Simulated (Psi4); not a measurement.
# C2HF3 (trifluoroethylene): revPBE/def2-SVPD

What is the vertical singlet–triplet gap of C2HF3 (trifluoroethylene) at revPBE/def2-SVPD? Input form: a Python script.

The results are computed with Psi4 1.11.

1 further run of the same task is left out (set aside as unsound or not needed).

**Experimental background.**

A reference work gives 0 K onsets for three dissociative photoionization channels of the gas. Formation of CHF₂⁺ + CF begins at 13.856 ± 0.007 eV, of CF⁺ + CHF₂ at 14.16 ± 0.03 eV, and of CHF⁺ + CF₂ at 14.54 ± 0.02 eV [1]. The first two channels give the same pair of fragments, which requires an atom to migrate between the carbons before the C–C bond breaks, and differ only in which fragment carries the charge, so their separation of 0.30 eV is the amount by which the ionisation energy of CF exceeds that of CHF₂. All three onsets include zero-point energy. The fragments hold less of it than the parent molecule, which places the onsets below purely electronic reaction energies by roughly 0.1–0.3 eV, more than the quoted uncertainties.

The gas-phase enthalpy of formation derived from photoionization onsets is −494.6 ± 4.8 kJ/mol at 0 K and −499.9 ± 4.8 kJ/mol at 298 K [1]. These are one determination expressed at two temperatures, not two independent results.

Reference works also give a first ionisation potential of 10.14 eV [2] and a proton affinity of 699.4 kJ/mol [3], the latter being the enthalpy released when the molecule takes up a proton.

For the magnitude of the electric dipole moment, two reference works give 1.32 D [4] and 1.40 D [5], a difference of 0.08 D, or about 6%. The higher value carries a lower accuracy grade in its source.

Sources

[1] a printed reference work, on dissociative photoionization thermochemistry of fluorinated ethenes
[2] a printed reference work, on ionization potentials of molecular species
[3] a printed reference work, on gas-phase proton affinities of small molecules
[4] a printed reference work, on electric dipole moments of small molecules
[5] a printed reference work, on selected electric dipole moments of small molecules

The runs below aren't set against these values.

## Step 1: Starting point

C2HF3 has 6 atoms, charge 0, and is taken as a singlet. As SMILES, `FC=C(F)F`. The coordinates come from a PBE0-D4/def2-TZVP relaxation.

Bond lengths: F1–C2 1.332 Å, C2–C3 1.320 Å, C3–F4 1.308 Å, C3–F5 1.312 Å, C2–H6 1.080 Å. Angles: F1–C2–C3 120.8°, C2–C3–F4 125.2°, C2–C3–F5 122.9°, F4–C3–F5 111.9°, F1–C2–H6 116.4°, C3–C2–H6 122.8°.

## Step 2: A single-point energy at revPBE/def2-SVPD

File job.py:

```python
import psi4

psi4.set_memory('1600 MB')
psi4.set_num_threads(1)
psi4.core.set_output_file('c2hf3.out', False)

molecule = psi4.geometry("""
0 1
F     -0.886000    -0.775600     1.311900
C     -0.353300     0.181600     0.553600
C      0.342700    -0.121300    -0.526600
F      0.577800    -1.334100    -0.955300
F      0.885500     0.787000    -1.303100
H     -0.524600     1.198400     0.873400
symmetry c1
no_reorient
no_com
""")

options = {'basis': 'def2-SVPD', 'puream': True, 'e_convergence': 1e-09, 'd_convergence': 1e-08, 'scf_type': 'pk', 'dft_radial_points': 99, 'dft_spherical_points': 590}
psi4.set_options(options)

E = psi4.energy('revpbe')
print(f'total energy {E:.8f} hartree = {E * 27.211386:.5f} eV')
```

The run is started by

```sh
$ python job.py
```

c2hf3.out:

```text
[...]
  Running in c1 symmetry.
[...]
  Nuclear repulsion =  173.973934715587177
[...]
  Multiplicity = 1
[...]
  Nalpha       = 20
  Nbeta        = 20
[...]
    Number of basis functions: 117
[...]
   @RKS iter   1:  -375.77773557579030    3.74224e-02   4.55737e-03 DIIS/ADIIS
[...]
   @RKS iter  12:  -375.91295795312396   -1.02318e-12   9.66077e-09 DIIS
[...]
    Orbital Energies [Eh]
    ---------------------
    Doubly Occupied:
       1A    -24.343944     2A    -24.343125     3A    -24.318687
       4A    -10.082199     5A    -10.002603     6A     -1.200044
       7A     -1.142048     8A     -1.133747     9A     -0.720979
      10A     -0.595649    11A     -0.549756    12A     -0.529003
      13A     -0.488425    14A     -0.475524    15A     -0.418230
      16A     -0.414526    17A     -0.406684    18A     -0.387021
      19A     -0.349072    20A     -0.229385
[...]
  @RKS Final Energy:  -375.91295795312396
   => Energetics <=
    Nuclear Repulsion Energy =            173.9739347155871769
    One-Electron Energy =                -865.0221381928517985
    Two-Electron Energy =                 357.5186639634347898
    DFT Exchange-Correlation Energy =     -42.3834184392940969
    Empirical Dispersion Energy =           0.0000000000000000
    VV10 Nonlocal Energy =                  0.0000000000000000
    Total Energy =                       -375.9129579531239642
[...]
 Multipole Moments:
 ------------------------------------------------------------------------------------
     Multipole            Electronic (a.u.)      Nuclear  (a.u.)        Total (a.u.)
 ------------------------------------------------------------------------------------
 L = 1.  Multiply by 2.5417464519 to convert [e a0] to [Debye]
 Dipole X            :         -8.7410730            8.7069131           -0.0341599
 Dipole Y            :         19.9891634          -19.5475160            0.4416474
 Dipole Z            :         14.2184772          -14.1410096            0.0774676
 Magnitude           :                                                    0.4496894
[...]
```

Standard output:

```text
total energy -375.91295795 hartree = -10229.11260 eV
```

Wall time 39 s (1 thread of Intel Xeon Platinum 8259CL at 2.50GHz (Skylake/Cascade Lake), shared host); peak memory 0.69 GiB.

## Step 3: The triplet, same level

File c2hf3.xyz:

```xyz
6
C2HF3
F     -0.886000    -0.775600     1.311900
C     -0.353300     0.181600     0.553600
C      0.342700    -0.121300    -0.526600
F      0.577800    -1.334100    -0.955300
F      0.885500     0.787000    -1.303100
H     -0.524600     1.198400     0.873400
```

File job.py:

```python
import psi4

psi4.set_memory(1600000000)
psi4.set_num_threads(1)
psi4.core.set_output_file('output.dat', False)

with open('c2hf3.xyz') as f:
    atoms = ''.join(f.readlines()[2:])
m = psi4.geometry('0 3\n' + atoms + 'symmetry c1')

options = {'basis': 'def2-SVPD', 'reference': 'uks', 'puream': True, 'e_convergence': 1e-09, 'd_convergence': 1e-08, 'scf_type': 'pk', 'dft_radial_points': 99, 'dft_spherical_points': 590, 'maxiter': 200}
psi4.set_options(options)

result, w = psi4.energy('REVPBE', return_wfn=True)
print('E =', round(result, 9))
```

The run is started by

```sh
$ python job.py
```

output.dat:

```text
[...]
  Running in c1 symmetry.
[...]
  Nuclear repulsion =  173.973934715587177
[...]
  Multiplicity = 3
[...]
  Nalpha       = 21
  Nbeta        = 19
[...]
    Number of basis functions: 117
[...]
   @UKS iter   1:  -375.60439522967971    2.10763e-01   4.41007e-03 DIIS/ADIIS
[...]
   @UKS iter  14:  -375.74250793303361   -1.64846e-12   5.17627e-09 DIIS
[...]
   @S^2 Observed:                2.005246442E+00
[...]
    Orbital Energies [Eh]
    ---------------------
    Alpha Occupied:
       1A    -24.344060     2A    -24.341092     3A    -24.339363
       4A    -10.049619     5A    -10.009764     6A     -1.196342
       7A     -1.155274     8A     -1.135754     9A     -0.747484
      10A     -0.597200    11A     -0.550494    12A     -0.539297
      13A     -0.503332    14A     -0.483917    15A     -0.444237
      16A     -0.416430    17A     -0.410336    18A     -0.384251
      19A     -0.362300    20A     -0.267778    21A     -0.059042
    Alpha Virtual:
      22A     -0.016125    23A      0.004286    24A      0.037368
      25A      0.075051    26A      0.083139    27A      0.098890
[...]
  @UKS Final Energy:  -375.74250793303361
   => Energetics <=
    Nuclear Repulsion Energy =            173.9739347155871769
    One-Electron Energy =                -864.7968214908886466
    Two-Electron Energy =                 357.5098879166688448
    DFT Exchange-Correlation Energy =     -42.4295090744010395
    Empirical Dispersion Energy =           0.0000000000000000
    VV10 Nonlocal Energy =                  0.0000000000000000
    Total Energy =                       -375.7425079330336075
[...]
 Multipole Moments:
 ------------------------------------------------------------------------------------
     Multipole            Electronic (a.u.)      Nuclear  (a.u.)        Total (a.u.)
 ------------------------------------------------------------------------------------
 L = 1.  Multiply by 2.5417464519 to convert [e a0] to [Debye]
 Dipole X            :          0.7174593           -0.7984015           -0.0809421
 Dipole Y            :         -1.4862465            1.8358430            0.3495965
 Dipole Z            :         -1.1808612            1.3244476            0.1435864
 Magnitude           :                                                    0.3865054
[...]
```

The script printed:

```text
E = -375.742507933
```

Run time: 57 s. Hardware: 1 thread of Intel Xeon Platinum 8259CL at 2.50GHz (Skylake/Cascade Lake), shared host; peak memory 0.69 GiB.

## Step 4: Outcome

Level: revPBE/def2-SVPD.

| quantity | value |
| --- | --- |
| singlet: total energy | -375.91296 Eh |
| singlet: dipole moment | 1.14 D |
| singlet: HOMO energy | -6.24 eV |
| singlet: LUMO energy | -0.55 eV |
| singlet: HOMO–LUMO gap | 5.69 eV |
| triplet: total energy | -375.74251 Eh |
| triplet: dipole moment | 0.98 D |
| triplet: HOMO energy (highest over α and β) | -1.61 eV |
| triplet: ⟨S²⟩ | 2.005 |
| vertical energy of the triplet above the singlet | 4.638 eV |

What this shows: At this shape the triplet lies 4.64 eV (448 kJ/mol) above the singlet.
